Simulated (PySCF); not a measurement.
# LiF (SMILES [Li][F]) at NEVPT2(10,8)/STO-3G

What is the energy change on altering one bond length of LiF at NEVPT2(10,8)/STO-3G? The job is set up through a Python script.

The results are computed with PySCF 2.14.0.

17 further runs of the same task are left out: 5 that didn't finish, 12 set aside as unsound or not needed.

**What is known from experiment.**

These values describe the gas-phase molecule, not the rock-salt crystal, and are taken from reference works.

Molecular spectroscopy gives a harmonic wavenumber ωe of 910.3 cm⁻¹ and a rotational constant Be of 1.345 cm⁻¹ for the X ¹Σ⁺ ground state [9]. Both fit the common isotopologue ⁷Li¹⁹F; with ⁶Li the first would be about 6% higher and the second about 12% higher. The counterpart of ωe is a computed harmonic wavenumber, not an anharmonic fundamental.

For the structure, one compilation gives an equilibrium distance of 1.56 Å [7] and another a bond length of 1.564 Å [8]. The second figure also follows from Be with the masses of ⁷Li and ¹⁹F.

The electric dipole moment is given as 6.3 D [2], 6.33 D [3] and 21.11 × 10⁻³⁰ C m [1]. The last two are the same value in different units, to within rounding.

In thermochemistry, the bond energy is put at 135.8 kcal/mol [4], 138 kcal/mol [6] and 573 kJ/mol [5], the last falling between the other two. These energies refer to separation into neutral atoms, although the molecule is strongly ionic near its equilibrium distance. Their spread of about 2 kcal/mol makes them a coarse test of a calculation.

For the gas-phase reaction Li + HF → LiF + H, the energy change is −0.95 kcal/mol with zero-point energy included and +3.50 kcal/mol without it [10]. The sign changes because the stiff vibration of HF holds much more zero-point energy than that of LiF. A difference of bare electronic energies therefore belongs beside the positive value.

Sources

[1] a printed reference work, on ionic bonding in gas-phase alkali halide molecules
[2] a printed reference work, on supercell quantum mechanical methods for crystal defects
[3] a printed reference work, on bond lengths and dipole moments of small molecules
[4] a printed reference work, on bonding in heteronuclear diatomic molecules
[5] a printed reference work, on melting points, boiling points and bond dissociation energies
[6] a printed reference work, on polar covalence and bond energies of gaseous halides
[7] a printed reference work, on thermodynamic properties and molecular dipole moments tables
[8] a printed reference work, on calculated and experimental geometries of small molecules
[9] a printed reference work, on spectroscopic constants of diatomic molecules
[10] a printed reference work, on ab initio potential surface of lithium-hydrogen fluoride reaction

The runs below aren't set against these values.

**1. The system as given**

The species is LiF (2 atoms), meant as a singlet with charge 0. SMILES: `[Li][F]`. The shape is that of a PBE0-D4/def2-TZVP optimisation.

Bond lengths: Li1–F2 1.560 Å.

**2. The energy at NEVPT2(10,8)/STO-3G**

mol.xyz

```xyz
2

Li    -0.664430     0.218370    -0.344950
F      0.664430    -0.218370     0.344950
```

job.py

```python
import numpy
from pyscf import gto, scf, mp, mcscf, mrpt

molecule = gto.M(
    atom='mol.xyz',
    max_memory=1860,
    basis='sto-3g',
    verbose=3,
)

mf = molecule.RHF()
mf.conv_tol = 1e-10
mf.kernel()
if not mf.converged:
    mf = mf.newton().run(mf.mo_coeff, mf.mo_occ)

pt = mp.MP2(scf.addons.convert_to_uhf(mf)).run()
noons, natorbs = mcscf.addons.make_natural_orbitals(pt)
print('natural occupations', numpy.round(noons[:40], 4))
cas = mcscf.CASSCF(mf, 8, 10)
cas.fix_spin_(ss=0.0)
cas.natorb = True
cas.kernel(natorbs)
e_pt2 = mrpt.NEVPT(cas).kernel()
e_final = cas.e_tot + e_pt2
print('E = %.10f Eh' % e_final)
```

On the command line:

```
$ OMP_NUM_THREADS=1 python job.py
```

Log:

```text
converged SCF energy = -105.362958810698
E(UMP2) = -105.422483827632  E_corr = -0.0595250169331989
E(SCS-UMP2) = -105.420245633475  E_corr = -0.0572868227765321
natural occupations [2.0000e+00 1.9999e+00 1.9994e+00 1.9824e+00 1.9622e+00 1.9622e+00
 3.7700e-02 3.7700e-02 1.8300e-02 3.0000e-04]
CASSCF energy = -105.434355151911
CASCI E = -105.434355151911  E(CI) = -37.9763533748187  S^2 = 0.0000000
Sr    (-1)',   E = -0.00026246341246
Si    (+1)',   E = -0.00000218871583
Sijrs (0)  ,   E = -0.00000001655687
Sijr  (+1) ,   E = -0.00000044745278
Srsi  (-1) ,   E = -0.00000002507482
Srs   (-2) ,   E = -0.00005822786180
Sij   (+2) ,   E = -0.00000321462825
Sir   (0)' ,   E = -0.00000089704141
Nevpt2 Energy = -0.000327480744210
E = -105.4346826327 Eh
```

It took 3.6 s on 1 thread of Intel Xeon Platinum 8259CL at 2.50GHz (Skylake/Cascade Lake), shared host; peak memory 0.13 GiB.

**3. The distorted shape at the same level**

Edit job.py of step 2 so:

```diff
@@ -3,4 +3,9 @@
 
-molecule = gto.M(
-    atom='mol.xyz',
+mol = gto.M(
+    atom='''
+Li    -3.264525     1.072911    -1.694833
+F      1.255591    -0.412659     0.651861
+''',
+    charge=0,
+    unit='bohr',
     max_memory=1860,
@@ -10,3 +15,3 @@
 
-mf = molecule.RHF()
+mf = mol.RHF()
 mf.conv_tol = 1e-10
@@ -24,3 +29,3 @@
 e_pt2 = mrpt.NEVPT(cas).kernel()
-e_final = cas.e_tot + e_pt2
-print('E = %.10f Eh' % e_final)
+energy = cas.e_tot + e_pt2
+print('E = %.10f Eh' % energy)
```

On the command line:

```
$ OMP_NUM_THREADS=1 python job.py
```

Log:

```text
converged SCF energy = -105.185311564561
E(UMP2) = -105.255822402093  E_corr = -0.0705108375319206
E(SCS-UMP2) = -105.267426366325  E_corr = -0.082114801764211
natural occupations [2.0000e+00 1.9999e+00 1.9983e+00 1.9952e+00 1.9952e+00 1.8133e+00
 1.8580e-01 5.6000e-03 5.6000e-03 1.3000e-03]
CASSCF energy = -105.315244524214
CASCI E = -105.315244524214  E(CI) = -34.6250499145227  S^2 = 0.0000000
Sr    (-1)',   E = -0.00043789613062
Si    (+1)',   E = -0.00000014454416
Sijrs (0)  ,   E = -0.00000003358038
Sijr  (+1) ,   E = -0.00000026798471
Srsi  (-1) ,   E = -0.00000000227142
Srs   (-2) ,   E = -0.00007468317187
Sij   (+2) ,   E = -0.00000020290726
Sir   (0)' ,   E = -0.00000158314456
Nevpt2 Energy = -0.000514813734979
E = -105.3157593379 Eh
```

Wall time 3.6 s (1 thread of Intel Xeon Platinum 8259CL at 2.50GHz (Skylake/Cascade Lake), shared host); peak memory 0.13 GiB.

**4. Summary of results**

At NEVPT2(10,8)/STO-3G:

| quantity | value |
| --- | --- |
| first shape: total energy | -105.43468 Eh |
| first shape: dipole moment (Hartree–Fock density) | 3.59 D |
| first shape: HOMO energy (Hartree–Fock orbitals) | -9.22 eV |
| first shape: LUMO energy (Hartree–Fock orbitals) | 2.20 eV |
| first shape: HOMO–LUMO gap (Hartree–Fock orbitals) | 11.42 eV |
| distorted shape: total energy | -105.31576 Eh |
| distorted shape: dipole moment (Hartree–Fock density) | 5.74 D |
| distorted shape: HOMO energy (Hartree–Fock orbitals) | -5.05 eV |
| distorted shape: LUMO energy (Hartree–Fock orbitals) | 1.44 eV |
| distorted shape: HOMO–LUMO gap (Hartree–Fock orbitals) | 6.49 eV |
| energy change with the Li1–F2 bond stretched from 1.560 to 2.807 Å | 3.236 eV |

With the Li1–F2 bond stretched from 1.560 to 2.807 Å the energy rises by 3.24 eV (75 kcal/mol). The first shape isn't relaxed at this level, so the change isn't measured from a minimum. The minimal basis adds a large error of its own.
